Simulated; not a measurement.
**KBr: up Jacob's ladder to CCSD(T)**

Aim: compute KBr with functionals from several rungs and with coupled cluster, and see how far each lands from CCSD(T) at the basis-set limit for the atomisation energy.

Program: an electronic-structure code, Gaussian basis. Level of theory: functionals in def2-TZVPP, the program's frozen cores in correlated methods. These are calculated values, not measurements.

Levels to be run: LDA (SPW92), PBE-D4, revPBE-D4, BLYP-D4, r2SCAN-D4, B97M-V, PBE0-D4, B3LYP-D4, r2SCANh-D4, r2SCAN0-D4, HSE06-D4, BHLYP-D4, CAM-B3LYP-D4, LC-ωPBE, ωB97X-V, ωB97M-V, B2PLYP, PBE-QIDH; CCSD(T)/def2-SVP; CCSD(T)/def2-TZVPP; CCSD(T)/def2-QZVPP; extrapolation to the limit; RPA on PBE.

**1. The geometry**

All runs share one geometry, relaxed beforehand with PBE0-D4 in a triple-zeta def2 set.

SMILES `[K][Br]`, 2 atoms, charge 0, spin multiplicity 1.

Atoms are counted from 1 here; the program's logs count them from 0.

Bond lengths: K1–Br2 2.848 Å.

**2. LDA**

This LDA is Slater exchange with PW92 correlation.

in.yaml reads:

```yaml
crystal:
  periodic: [false, false, false]
  atoms:
    - {symbol: K, position_ang: [1.227004, -0.459719, 0.613359]}
    - {symbol: Br, position_ang: [-1.197504, 0.399519, -0.609259]}
basis:
  gaussian: {orbitals: def2-TZVPP}
hamiltonian: {xc: lda}
output: {orbitals: {seedname: orbitals}}
```

After this run come: PBE-D4 (GGA); revPBE-D4 (GGA); BLYP-D4 (GGA); r2SCAN-D4 (meta-GGA); B97M-V (meta-GGA); PBE0-D4 (hybrid); B3LYP-D4 (hybrid); r2SCANh-D4 (hybrid); r2SCAN0-D4 (hybrid); HSE06-D4 (hybrid); BHLYP-D4 (hybrid); CAM-B3LYP-D4 (range-separated); LC-ωPBE-D4 (range-separated); ωB97X-V (range-separated); ωB97M-V (range-separated); B2PLYP (double hybrid); PBE-QIDH (double hybrid); CCSD(T) in def2-SVP; CCSD(T) in def2-TZVPP; CCSD(T) in def2-QZVPP; RPA on PBE orbitals.

Before running them: what should the planned runs give, taken together? Wanted: atomisation energy, CCSD(T)/CBS; farthest beyond LDA; mean size of error, GGA; mean size of error, meta-GGA; mean size of error, hybrid; mean size of error, range-separated; mean size of error, double hybrid; gap, smallest and largest; T1 diagnostic.

**Answer**, as computed:

| quantity | value |
| --- | --- |
| atomisation energy, CCSD(T)/CBS | 398.4 kJ/mol |
| functionals within 4.0 kJ/mol (1.0 %) | none; nearest ωB97X-V (-5.0 kJ/mol) |
| farthest beyond LDA | BLYP-D4 (-33.4 kJ/mol) |
| mean size of error, GGA | 28.7 kJ/mol |
| mean size of error, meta-GGA | 15.3 kJ/mol |
| mean size of error, hybrid | 18.9 kJ/mol |
| mean size of error, range-separated | 12.6 kJ/mol |
| mean size of error, double hybrid | 20.4 kJ/mol |
| gap, smallest and largest | 2.48 eV (BLYP-D4), 8.10 eV (LC-ωPBE) |
| T1 diagnostic | 0.0050 |
| triples share of the correlation energy | 2.4 % |

**Reading.** The LDA atomisation energy is off by 13.5 kJ/mol (3 %): it overbinds. PBE-D4 is off by -21.5 kJ/mol. Double hybrids carry the basis error of their MP2 part in triple zeta, and no dispersion term here, so their miss is partly the set-up's. Taken by rung, range-separated functionals do best (12.6 kJ/mol on average) and GGA ones worst beyond LDA (28.7 kJ/mol). The gap between the best rungs is small, so their order is not settled. RPA and LDA stand outside this count. Misses under about 4.0 kJ/mol are within the doubt on the reference itself, which lacks core-valence correlation, relativity and higher excitations, and its outer-core shells are covered unevenly. All levels share the lack of spin-orbit coupling, which lowers the free heavy atoms and so the true binding. Hartree-Fock recovers 72 % of the binding; the rest is correlation. CCSD(T) in def2-SVP is off by -57.8 kJ/mol, more than most functionals: a good method in a small basis is no reference. Orbital gaps span 2.5 to 8.1 eV; exact exchange widens them. Correlated methods include outer-core shells of Br, K, which these sets cover unevenly.

**Sources of the measured values.**

Q: How long is the bond?
A: The equilibrium K–Br separation is given as 0.282 nm in a reference work [3]. This applies to the isolated molecule, not to the crystal.

Q: How much energy is needed to break it?
A: Reference works give 3.97 eV [3], 91.5 kcal/mol [4] and 378.7 kJ/mol [2]. The first two agree within rounding, and the third is lower by about 4 kJ/mol, or 0.04 eV. Spin–orbit coupling matters more than this spread: it lowers the ground level of the free bromine atom by about 0.15 eV, so a calculation that omits it gives a dissociation energy too high by about that amount.

Q: How large is the dipole moment?
A: Two compiled magnitudes are 10.63 D [5] and 10.41 D [6]. The second is an older value, and later measurements support the first.

Q: Does the molecule bind an extra electron?
A: Yes. The compiled electron affinity of the neutral molecule is 0.642 ± 0.01 eV [1], so the anion is stable against loss of the electron.

Q: What is known of the field gradient at the bromine nucleus?
A: The quadrupole coupling constant of ⁷⁹Br has a magnitude of 10.244 MHz in a 1955 compilation [7]. Comparing it with a computed field gradient also requires the nuclear quadrupole moment of ⁷⁹Br.

Sources

[1] a printed reference work, on electron affinities of molecules and radicals
[2] a printed reference work, on melting points, boiling points and bond dissociation energies
[3] a printed reference work, on ionic bonding in diatomic molecules
[4] a printed reference work, on polar covalence and bond energies of gaseous halides
[5] a printed reference work, on molecular shape, bond polarity and dipole moments
[6] a printed reference work, on bond lengths and dipole moments of small molecules
[7] a printed reference work, on nuclear quadrupole coupling in diatomic halides

Timing: 22 of the runs behind this (inputs of 2 atoms) needed 0.66 to 11 s of wall time each (median 2 s), on 2 threads (processor not recorded). For example: CCSD(T)/def2-SVP single point, 0.7 s; PBE-D4/def2-TZVPP single point, 1.2 s; LC-wPBE-D4/def2-TZVPP single point, 1.9 s; r2SCAN-D4/def2-TZVPP single point, 2.2 s; B97M-V/def2-TZVPP single point, 3.8 s; CCSD(T)/def2-QZVPP single point, 11 s. Each time covers all that its run computed. The program was a development build.
